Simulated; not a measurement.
**Cl2 (chlorine): CCSD/STO-3G**

What is the energy change on altering one bond length of Cl2 (chlorine) at CCSD/STO-3G? 

The calculation is run with an electronic-structure code.

21 further runs of the same task are left out: 3 that didn't finish, 18 set aside as unsound or not needed.

**What is known from experiment.**

Molecular chlorine, $\mathrm{Cl_2}$: measured properties

Chlorine is a diatomic gas under ordinary conditions. The values below are compiled ones from reference works and describe the gaseous molecule.

Spectroscopy gives an equilibrium bond length of $0.1989\ \mathrm{nm}$ [7]. Another compilation has $1.99\ \text{Å}$ [2], and an old value from band spectra is $1.98\ \text{Å}$ [8]. The harmonic constant of the stretching vibration is listed as $559.7\ \mathrm{cm^{-1}}$ [2]. An older spectroscopic value of $564.9\ \mathrm{cm^{-1}}$ [7] is doubtful, since it lies above the usual harmonic constant of about $560\ \mathrm{cm^{-1}}$, and the observed fundamental is lower still.

The spectroscopic dissociation energy $D_0$ is $2.481\ \mathrm{eV}$ [7]. The bond dissociation energy at $298\ \mathrm{K}$, from thermochemical data, is $58.2\ \mathrm{kcal/mol}$ [5], or about $2.5\ \mathrm{eV}$; the same figure is also tabulated simply as the bond energy [6]. The value at $298\ \mathrm{K}$ is expected to exceed $D_0$ by about $0.04\ \mathrm{eV}$, because it includes the thermal enthalpy of the atoms and the molecule. A static calculation without spin-orbit coupling should give a well deeper than $D_0$ by roughly $0.1\ \mathrm{eV}$, about one third of it from zero-point energy and the rest from the spin-orbit lowering of the two free atoms.

The first ionization energy is given as $11.48 \pm 0.01\ \mathrm{eV}$ [1] and as $11.50\ \mathrm{eV}$ [2]. For the electron affinity there are two older values, $2.44\ \mathrm{eV}$ [13] and $2.5\ \mathrm{eV}$ [12]. Both are close to the accepted adiabatic affinity of about $2.4\ \mathrm{eV}$; the vertical affinity is much smaller, as the bond lengthens considerably in the anion.

The mean polarizability volume is $4.50\ \text{Å}^3$ from molar refraction [11]. Other compiled values are $4.6 \times 10^{-30}\ \mathrm{m^3}$ [10] and an older $46.1 \times 10^{-25}\ \mathrm{cm^3}$ [9], which agree with each other at about $4.6\ \text{Å}^3$.

The molar heat capacity of the gas at constant pressure is $34.13\ \mathrm{J\,K^{-1}\,mol^{-1}}$ at $288.15\ \mathrm{K}$ and $1\ \mathrm{atm}$ [4]. At constant volume it is $6.01\ \mathrm{cal\,K^{-1}\,mol^{-1}}$ at room temperature [3], slightly below the usual value of roughly $6.1$ in the same unit.

Sources

[1] a printed reference work, on ionization potentials of molecular species
[2] a printed reference work, on atomic polarizabilities and spectroscopic constants of diatomic molecules
[3] a printed reference work, on kinetic theory and specific heats of gases
[4] a printed reference work, on heat capacities of gases and energy equipartition
[5] a printed reference work, on bond dissociation energies of gaseous molecules
[6] a printed reference work, on lone pairs, electronegativity and diatomic bond energies
[7] a printed reference work, on molecular spectroscopy data for small molecules
[8] a printed reference work, on interatomic potentials and constants of diatomic molecules
[9] a printed reference work, on high-pressure gas chromatography with supercritical mobile phases
[10] a printed reference work, on induced dipole interactions and molecular polarizabilities
[11] a printed reference work, on dipole moments and polarizabilities of small molecules
[12] a printed reference work, on ionization and excitation processes in gas plasmas
[13] a printed reference work, on molecular dipole moments, polarizabilities and electron affinities

The runs below aren't set against these values.

**1. The structure to begin with**

Cl2 has 2 atoms, charge 0, and is taken as a singlet. SMILES: `ClCl`. Geometry: relaxed at GFN2-xTB.

Bond lengths: Cl1–Cl2 2.016 Å.

**2. The energy at CCSD/STO-3G**

The input, in.yaml:

```yaml
crystal:
  periodic: [false, false, false]
  atoms:
    - {symbol: Cl, position_ang: [0.859850, -0.286310, 0.440860]}
    - {symbol: Cl, position_ang: [-0.859850, 0.286310, -0.440860]}
basis:
  gaussian:
    orbitals: STO-3G
correlation:
  method: ccsd
  frozen_orbitals: {Cl: 5}
scf:
  omitted_lower_state_checks: [cluster_reference, increment]
accuracy: high
```

Command:

```console
dft run in.yaml --threads 1 --pin off --max-ram 2610MiB --events-out events.jsonl --progress --plain --runs-dir runs
```

Standard output (excerpt; [...] marks lines left out):

```text
Warning: RAYON_NUM_THREADS=1 ignored (pool sized by the plan → 1); use --threads N
Functional definition: HF
  name "HF"
[...]
297 factors; integrals over basis functions are off by at most 2.5e-8 eV
[...]
mean field -24738.24736654 eV, -909.1138225342 hartree, gradient 1.2e-8 eV, S^2 0.000000; 0 other end points of the search recorded, 0 dependent functions left out
10 core orbitals not correlated: weight in the atoms' cores, before any rotation towards them, 1.000 or more for the frozen orbitals, at most 0.000 for the correlated occupied ones
reference -24738.24736654 eV, -909.1138225342 hartree; 7, 7 occupied and 1, 1 virtual orbitals, 297 factors
second order -0.52618640 eV of doubles, -0.00000000 eV of singles
cycle   1  -0.68808975 eV  change   -1.6e-1 eV  update   4.2e-2
[...]
cycle  18  -0.79364769 eV  change    1.4e-9 eV  update  5.9e-10
Total energy: -24739.04101423 eV, -909.1429885488 hartree
Checks for a lower state left out: cluster_reference, increment
```

Run time: 0.1 s. Hardware: 1 thread of Arm Neoverse V2, shared host.

**3. The distorted shape**

The input, molecule.yaml:

```yaml
crystal:
  periodic: [false, false, false]
  atoms:
    - {symbol: Cl, position_ang: [1.289762, -0.429461, 0.661283]}
    - {symbol: Cl, position_ang: [-0.859850, 0.286310, -0.440860]}
basis:
  gaussian: {orbitals: STO-3G}
correlation: {method: ccsd, frozen_orbitals: {Cl: 5}}
accuracy: high
scf: {omitted_lower_state_checks: [cluster_reference, increment]}
```

Command:

```console
dft run molecule.yaml --threads 1 --pin off --max-ram 2610MiB --events-out events.jsonl --progress --plain --runs-dir runs
```

Standard output (excerpt; [...] marks lines left out):

```text
Warning: RAYON_NUM_THREADS=1 ignored (pool sized by the plan → 1); use --threads N
[... 2 set-up lines as earlier in the session ...]
[...]
283 factors; integrals over basis functions are off by at most 2.1e-8 eV
[...]
mean field -24736.53561855 eV, -909.0509169557 hartree, gradient 8.8e-10 eV, S^2 0.000000; 0 other end points of the search recorded, 0 dependent functions left out; unrestricted orbitals would lower it
10 core orbitals not correlated: weight in the atoms' cores, before any rotation towards them, 1.000 or more for the frozen orbitals, at most 0.000 for the correlated occupied ones
reference -24736.53561855 eV, -909.0509169557 hartree; 7, 7 occupied and 1, 1 virtual orbitals, 283 factors
second order -1.09633756 eV of doubles, -0.00000000 eV of singles
cycle   1  -1.35877338 eV  change   -4.6e-1 eV  update   9.9e-2
[...]
cycle  22  -1.92170895 eV  change  -6.4e-10 eV  update  3.7e-11
WARN: these amplitudes may be one of several solutions (largest doubles amplitude 0.39, level shift 2.63 eV)
Total energy: -24738.45732750 eV, -909.1215384570 hartree
Checks for a lower state left out: cluster_reference, increment
```

Wall time 0.1 s (1 thread of Arm Neoverse V2, shared host).

**4. What came out**

Level: CCSD/STO-3G, 10 core orbitals frozen.

| quantity | value |
| --- | --- |
| first shape: total energy | -909.14299 Eh |
| first shape: correlation energy (10 core orbitals frozen) | -29.2 mEh |
| first shape: T1 diagnostic | 0.004 |
| distorted shape: total energy | -909.12154 Eh |
| distorted shape: correlation energy (10 core orbitals frozen) | -70.6 mEh |
| distorted shape: T1 diagnostic | 0.006 |
| energy change with the Cl1–Cl2 bond stretched from 2.016 to 2.519 Å | 0.584 eV |

**Reading.** With the Cl1–Cl2 bond stretched from 2.016 to 2.519 Å the energy rises by 0.58 eV (56.3 kJ/mol). The first shape isn't relaxed at this level, so the change isn't measured from a minimum. The minimal basis adds a large error of its own. The restricted solution (distorted shape) is unstable to spin breaking: an unrestricted one lies lower.
